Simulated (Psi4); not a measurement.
# HS (SMILES [SH]): UMP2/jun-cc-pVTZ (density fitting, density fitting for correlation, sweep point 8)

What is the vertical doublet–quartet gap of HS at UMP2/jun-cc-pVTZ (density fitting, density fitting for correlation, sweep point 8)? 

The calculation is run with Psi4 1.11.

**Experimental background.**

HS is a diatomic radical with a single S–H σ bond and an unpaired electron in a π orbital that is essentially a sulfur 3p lone-pair orbital. All values here are taken from reference works.

The ground-state bond length is 1.341 Å [9], in line with the usual equilibrium distance. The harmonic frequency of the same state is 2697.0 cm⁻¹ [9]; this is an older value, and later measurements run from about the same figure to some 15 cm⁻¹ above it. The bond dissociation energy D₀ is given as 3.53 eV [8], which is low against the usual value of about 3.6 eV. As a D₀, it is smaller than the well depth of a calculated potential curve by the zero-point energy, about 0.17 eV.

The bond is only weakly polar, with a dipole moment of 0.758 D [7].

Removing an electron from the π shell takes 10.4219 ± 0.0004 eV [4]. Adding one fills that shell and gives closed-shell HS⁻; the electron affinity is listed as 2.319 ± 0.01 eV [5] and as 2.314 eV [6], a difference that lies within the uncertainty of the first.

For the gas-phase enthalpy of formation, the values are 143.0 ± 0.8 kJ/mol at 298 K [3], 138.5 ± 8 kJ/mol at 298 K [2] and 145 ± 20 kJ/mol [1]. They span 6.5 kJ/mol and agree within their uncertainties, the first being much the most tightly bounded.

Sources

[1] a printed reference work, on thermochemical and electrochemical data tables
[2] a printed reference work, on heats of formation of free radicals
[3] a printed reference work, on enthalpies of formation of free radicals
[4] a printed reference work, on ionisation energies of gas-phase atoms and small molecules
[5] a printed reference work, on electron affinities from negative-ion charge transfer reactions
[6] a printed reference work, on electron affinities and ionization of atoms and molecules
[7] a printed reference work, on electric dipole moments of small molecules
[8] a printed reference work, on spectroscopic constants of diatomic molecules
[9] a printed reference work, on ab initio calculations of small molecule properties

The runs below aren't set against these values.

**1. The molecule**

HS has 2 atoms, charge 0, and is taken as a doublet. As SMILES, `[SH]`. The coordinates come from a PBE0-D4/def2-TZVP relaxation.

Bond lengths: S1–H2 1.346 Å.

**2. The energy at UMP2/jun-cc-pVTZ (density fitting, density fitting for correlation, sweep point 8)**

File hs.in:

```
memory 1.6 GB

molecule {
  0 2
  S      1.08576104    -0.35490946     0.55833848
  H     -1.08576104     0.35490946    -0.55833848
  units bohr
  symmetry c1
}

set basis jun-cc-pVTZ
set reference uhf
set puream true
set scf_type df
set num_frozen_docc 5
set maxiter 100

result, w = energy("mp2", return_wfn=True)
```

On the command line:

```bash
$ psi4 -n 1 hs.in hs.out
```

hs.out, shortened:

```text
[...]
  Running in c1 symmetry.
[...]
  Nuclear repulsion =    6.292039457369341
[...]
  Multiplicity = 2
[...]
  Nalpha       = 9
  Nbeta        = 8
[...]
    Number of basis functions: 57
[...]
   @DF-UHF iter   1:  -398.08574885144685   -4.37525e-01   2.85565e-03 DIIS/ADIIS
[...]
   @DF-UHF iter  12:  -398.10561538786135   -9.60654e-12   7.69782e-09 DIIS
[...]
   @S^2 Observed:                7.635420218E-01
[...]
    Orbital Energies [Eh]
    ---------------------
    Alpha Occupied:
       1A    -91.990880     2A     -8.992033     3A     -6.687533
       4A     -6.669207     5A     -6.667461     6A     -0.988213
       7A     -0.551499     8A     -0.471452     9A     -0.401999
    Alpha Virtual:
      10A      0.080554    11A      0.092824    12A      0.098834
      13A      0.101063    14A      0.168250    15A      0.242877
      16A      0.259521    17A      0.261398    18A      0.261938
      19A      0.331728    20A      0.486774    21A      0.518120
      22A      0.550052    23A      0.577661    24A      0.674666
      25A      0.707552    26A      0.710390    27A      0.711177
[...]
  @DF-UHF Final Energy:  -398.10561538786135
   => Energetics <=
    Nuclear Repulsion Energy =              6.2920394573693414
    One-Electron Energy =                -562.6295686598011798
    Two-Electron Energy =                 158.2319138145704756
    Total Energy =                       -398.1056153878613486
  UHF NO Occupations:
  HONO-2 :    7  A 1.9995869
  HONO-1 :    8  A 1.9939931
[...]
 Multipole Moments:
 ------------------------------------------------------------------------------------
     Multipole            Electronic (a.u.)      Nuclear  (a.u.)        Total (a.u.)
 ------------------------------------------------------------------------------------
 L = 1.  Multiply by 2.5417464519 to convert [e a0] to [Debye]
 Dipole X            :         -0.0000000            0.0000000           -0.0000000
 Dipole Y            :         -0.0000000           -0.0000000           -0.0000000
 Dipole Z            :          0.8831391           -1.2218637           -0.3387247
 Magnitude           :                                                    0.3387247
[...]
```

Run time: 4.2 s. Hardware: 1 thread of Intel Xeon at 2.70GHz, shared host; peak memory 0.27 GiB.

**3. The quartet**

File input.dat:

```
memory 1.6 GB

molecule {
  0 4
  S      1.08576104    -0.35490946     0.55833848
  H     -1.08576104     0.35490946    -0.55833848
  units bohr
  symmetry c1
}

set basis jun-cc-pVTZ
set reference uhf
set puream true
set scf_type df
set num_frozen_docc 5
set maxiter 100

energy_value, wavefunction = energy("mp2", return_wfn=True)
print_variables()
```

On the command line:

```bash
$ psi4 input.dat output.dat -n 1
```

output.dat, shortened:

```text
[...]
  Running in c1 symmetry.
[...]
  Nuclear repulsion =    6.292039457369341
[...]
  Multiplicity = 4
[...]
  Nalpha       = 10
  Nbeta        = 7
[...]
    Number of basis functions: 57
[...]
   @DF-UHF iter   1:  -397.88896596433659   -2.40742e-01   2.88411e-03 DIIS/ADIIS
[...]
   @DF-UHF iter  14:  -397.91859537615102   -2.24532e-11   7.81925e-09 DIIS
[...]
   @S^2 Observed:                3.761217989E+00
[...]
    Orbital Energies [Eh]
    ---------------------
    Alpha Occupied:
       1A    -92.083946     2A     -9.085047     3A     -6.774834
       4A     -6.774834     5A     -6.758302     6A     -1.103128
       7A     -0.632733     8A     -0.553550     9A     -0.553550
      10A     -0.165574
    Alpha Virtual:
      11A      0.078921    12A      0.079609    13A      0.079609
      14A      0.100044    15A      0.216679    16A      0.216679
      17A      0.221617    18A      0.221617    19A      0.303795
      20A      0.445403    21A      0.473386    22A      0.473386
      23A      0.537972    24A      0.620329    25A      0.620329
[...]
  @DF-UHF Final Energy:  -397.91859537615102
   => Energetics <=
    Nuclear Repulsion Energy =              6.2920394573693414
    One-Electron Energy =                -561.2093523288986034
    Two-Electron Energy =                 156.9987174953782869
    Total Energy =                       -397.9185953761509609
  UHF NO Occupations:
  HONO-2 :    8  A 1.0000000
  HONO-1 :    9  A 1.0000000
[...]
 Multipole Moments:
 ------------------------------------------------------------------------------------
     Multipole            Electronic (a.u.)      Nuclear  (a.u.)        Total (a.u.)
 ------------------------------------------------------------------------------------
 L = 1.  Multiply by 2.5417464519 to convert [e a0] to [Debye]
 Dipole X            :         -0.0000000            0.0000000           -0.0000000
 Dipole Y            :         -0.0000000           -0.0000000           -0.0000000
 Dipole Z            :          1.6752638           -1.2218637            0.4534001
 Magnitude           :                                                    0.4534001
[...]
```

Wall time 3.9 s (1 thread of Intel Xeon at 2.70GHz, shared host); peak memory 0.27 GiB.

**4. Summary of results**

At UMP2/jun-cc-pVTZ (density fitting, density fitting for correlation, sweep point 8), 5 core orbitals frozen:

```
                                                           quantity          value
                                              doublet: total energy  -398.25768 Eh
doublet: HOMO energy (Hartree–Fock orbitals) (highest over α and β)      -10.36 eV
 doublet: LUMO energy (Hartree–Fock orbitals) (lowest over α and β)       -0.09 eV
               doublet: correlation energy (5 core orbitals frozen)     -152.1 mEh
                         doublet: ⟨S²⟩ of the reference determinant          0.764
                                              quartet: total energy  -398.05146 Eh
quartet: HOMO energy (Hartree–Fock orbitals) (highest over α and β)       -4.51 eV
 quartet: LUMO energy (Hartree–Fock orbitals) (lowest over α and β)       -0.94 eV
               quartet: correlation energy (5 core orbitals frozen)     -132.9 mEh
                         quartet: ⟨S²⟩ of the reference determinant          3.761
                   vertical energy of the quartet above the doublet       5.612 eV
```

At this shape the quartet lies 5.61 eV (541 kJ/mol) above the doublet.
